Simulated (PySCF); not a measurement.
# B3LYP/cc-pVTZ run of GeO (SMILES [O]=[Ge])

Aim: the energy change on altering one bond length of GeO at B3LYP/cc-pVTZ, from 2 runs. 

The results are computed with PySCF 2.14.0.

9 further runs of the same task are left out: 3 that didn't finish, 6 set aside as unsound or not needed.

**Experimental background.**

Germanium monoxide is a closed-shell diatomic with ten valence electrons, isovalent with CO and SiO, and it has a short, strong and polar multiple bond.

The equilibrium Ge–O distance in the X ¹Σ⁺ ground state, compiled from spectroscopy, is 1.625 Å [2]. Two other reference works give 1.651 Å [3] and 1.650 Å [4] for the gaseous molecule. These are old values, too long by about 0.03 Å, and the shorter distance is the one to set beside a computed equilibrium geometry.

The harmonic wavenumber ωₑ of the ground state is 986.49 cm⁻¹, also a compiled spectroscopic value [2]. The observed stretching fundamental of ⁷⁴Ge¹⁶O in an inert gas matrix is 973 cm⁻¹ [5]. The two are different quantities: anharmonicity lowers the fundamental by roughly 9 cm⁻¹, and the matrix can shift it further. A harmonic calculation therefore belongs beside ωₑ.

For the strength of the bond, reference works give 669 kJ/mol [6] and, in an older compilation, a dissociation energy of 6.89 eV [7]; on a common scale they differ by about 4 kJ/mol. Both are somewhat higher than the later accepted value of roughly 660 kJ/mol. The polarity of the bond appears in a total dipole moment of 3.282 D for the gaseous molecule [1].

The compiled standard entropy of the gas, 219.91 J/(mol K) [8], is an old value, lower than later tables by about 4 J/(mol K).

Sources

[1] a printed reference work, on electric dipole moments of small molecules
[2] a printed reference work, on spectroscopic constants of ground-state diatomic molecules
[3] a printed reference work, on bond energies and lengths of gaseous monoxides
[4] a printed reference work, on bond properties of heteronuclear diatomic molecules
[5] a printed reference work, on vibrational frequencies of diatomic molecules and radicals
[6] a printed reference work, on melting points, boiling points and bond dissociation energies
[7] a printed reference work, on electron affinities and diatomic molecule dissociation energies
[8] a printed reference work, on germanium electrode potentials and thermodynamic data

The runs below aren't set against these values.

### 1 Starting point

The species is GeO (2 atoms), meant as a singlet with charge 0. SMILES: `[O]=[Ge]`. The shape is that of a PBE0-D4/def2-TZVP optimisation.

Bond lengths: O1–Ge2 1.623 Å.

### 2 A single-point energy at B3LYP/cc-pVTZ

geometry.xyz

```xyz
2

O      0.000000     0.000000    -0.023040
Ge     0.000000     0.000000     1.599530
```

input.py

```python
# GeO
from pyscf import gto, dft

system = gto.M(
    atom='geometry.xyz',
    charge=0,
    max_memory=1860,
    verbose=4,
    basis='cc-pvtz',
    spin=0,
)

mf = dft.RKS(system, xc='b3lyp')
mf.grids.level = 5
mf.conv_tol = 1e-10
mf.kernel()
if not mf.converged:
    mf = mf.newton().run(mf.mo_coeff, mf.mo_occ)

energy = mf.e_tot
print('Final energy', energy)
```

On the command line:

```bash
$ OMP_NUM_THREADS=1 python input.py
```

The program printed:

```text
PySCF version 2.14.0

[INPUT] num. atoms = 2
[INPUT] num. electrons = 40
[INPUT] charge = 0
[INPUT] spin (= nelec alpha-beta = 2S) = 0
[INPUT] symmetry False subgroup None
[INPUT] Mole.unit = angstrom
[INPUT] Symbol           X                Y                Z      unit          X                Y                Z       unit  Magmom
[INPUT]  1 O      0.000000000000   0.000000000000  -0.023040000000 AA    0.000000000000   0.000000000000  -0.043539289910 Bohr   0.0
[INPUT]  2 Ge     0.000000000000   0.000000000000   1.599530000000 AA    0.000000000000   0.000000000000   3.022673628026 Bohr   0.0

nuclear repulsion = 83.4906142696586
number of shells = 19
number of NR pGTOs = 153
number of NR cGTOs = 73
basis = cc-pvtz
ecp = {}

[... 57 lines left out ...]
converged SCF energy = -2152.34627103078
Final energy -2152.3462710307754
```

Run time: 7.5 s. Hardware: 1 thread of Arm Neoverse V1, shared host; peak memory 0.34 GiB.

### 3 The distorted shape, same level

job.py

```python
from pyscf import gto, dft

mol = gto.M(
    atom='O -0.000000 -0.000000 -1.970170; Ge 0.000000 0.000000 1.599530',
    verbose=3,
    charge=0,
    basis='cc-pvtz',
    max_memory=1860,
    spin=0,
)

ks = dft.RKS(mol, xc='b3lyp')
ks.grids.level = 5
ks.conv_tol = 1e-10
ks.kernel()
if not ks.converged:
    ks = ks.newton().run(ks.mo_coeff, ks.mo_occ)

e_final = ks.e_tot
print('Final energy', e_final)
```

On the command line:

```bash
$ OMP_NUM_THREADS=1 python job.py
```

The program printed:

```text
converged SCF energy = -2152.01694730953
Final energy -2152.0169473095293
```

Run time: 17 s. Hardware: 1 thread of Arm Neoverse V1, shared host; peak memory 0.34 GiB.

### 4 Summary of results

Level: B3LYP/cc-pVTZ.

```
                                                          quantity           value
                                         first shape: total energy  -2152.34627 Eh
                                        first shape: dipole moment          3.22 D
                                          first shape: HOMO energy        -8.27 eV
                                          first shape: LUMO energy        -2.25 eV
                                        first shape: HOMO–LUMO gap         6.02 eV
                                     distorted shape: total energy  -2152.01695 Eh
                                    distorted shape: dipole moment          7.21 D
                                      distorted shape: HOMO energy        -5.98 eV
                                      distorted shape: LUMO energy        -4.91 eV
                                    distorted shape: HOMO–LUMO gap         1.07 eV
energy change with the O1–Ge2 bond stretched from 1.623 to 3.570 Å        8.961 eV
```

One bond (distorted shape) is far stretched, which a spin-restricted single reference describes badly; a broken-symmetry solution may lie lower. With the O1–Ge2 bond stretched from 1.623 to 3.570 Å the energy rises by 8.96 eV (207 kcal/mol). The first shape isn't relaxed at this level, so the change isn't measured from a minimum. A restricted reference can't describe the breaking bond well at this length.
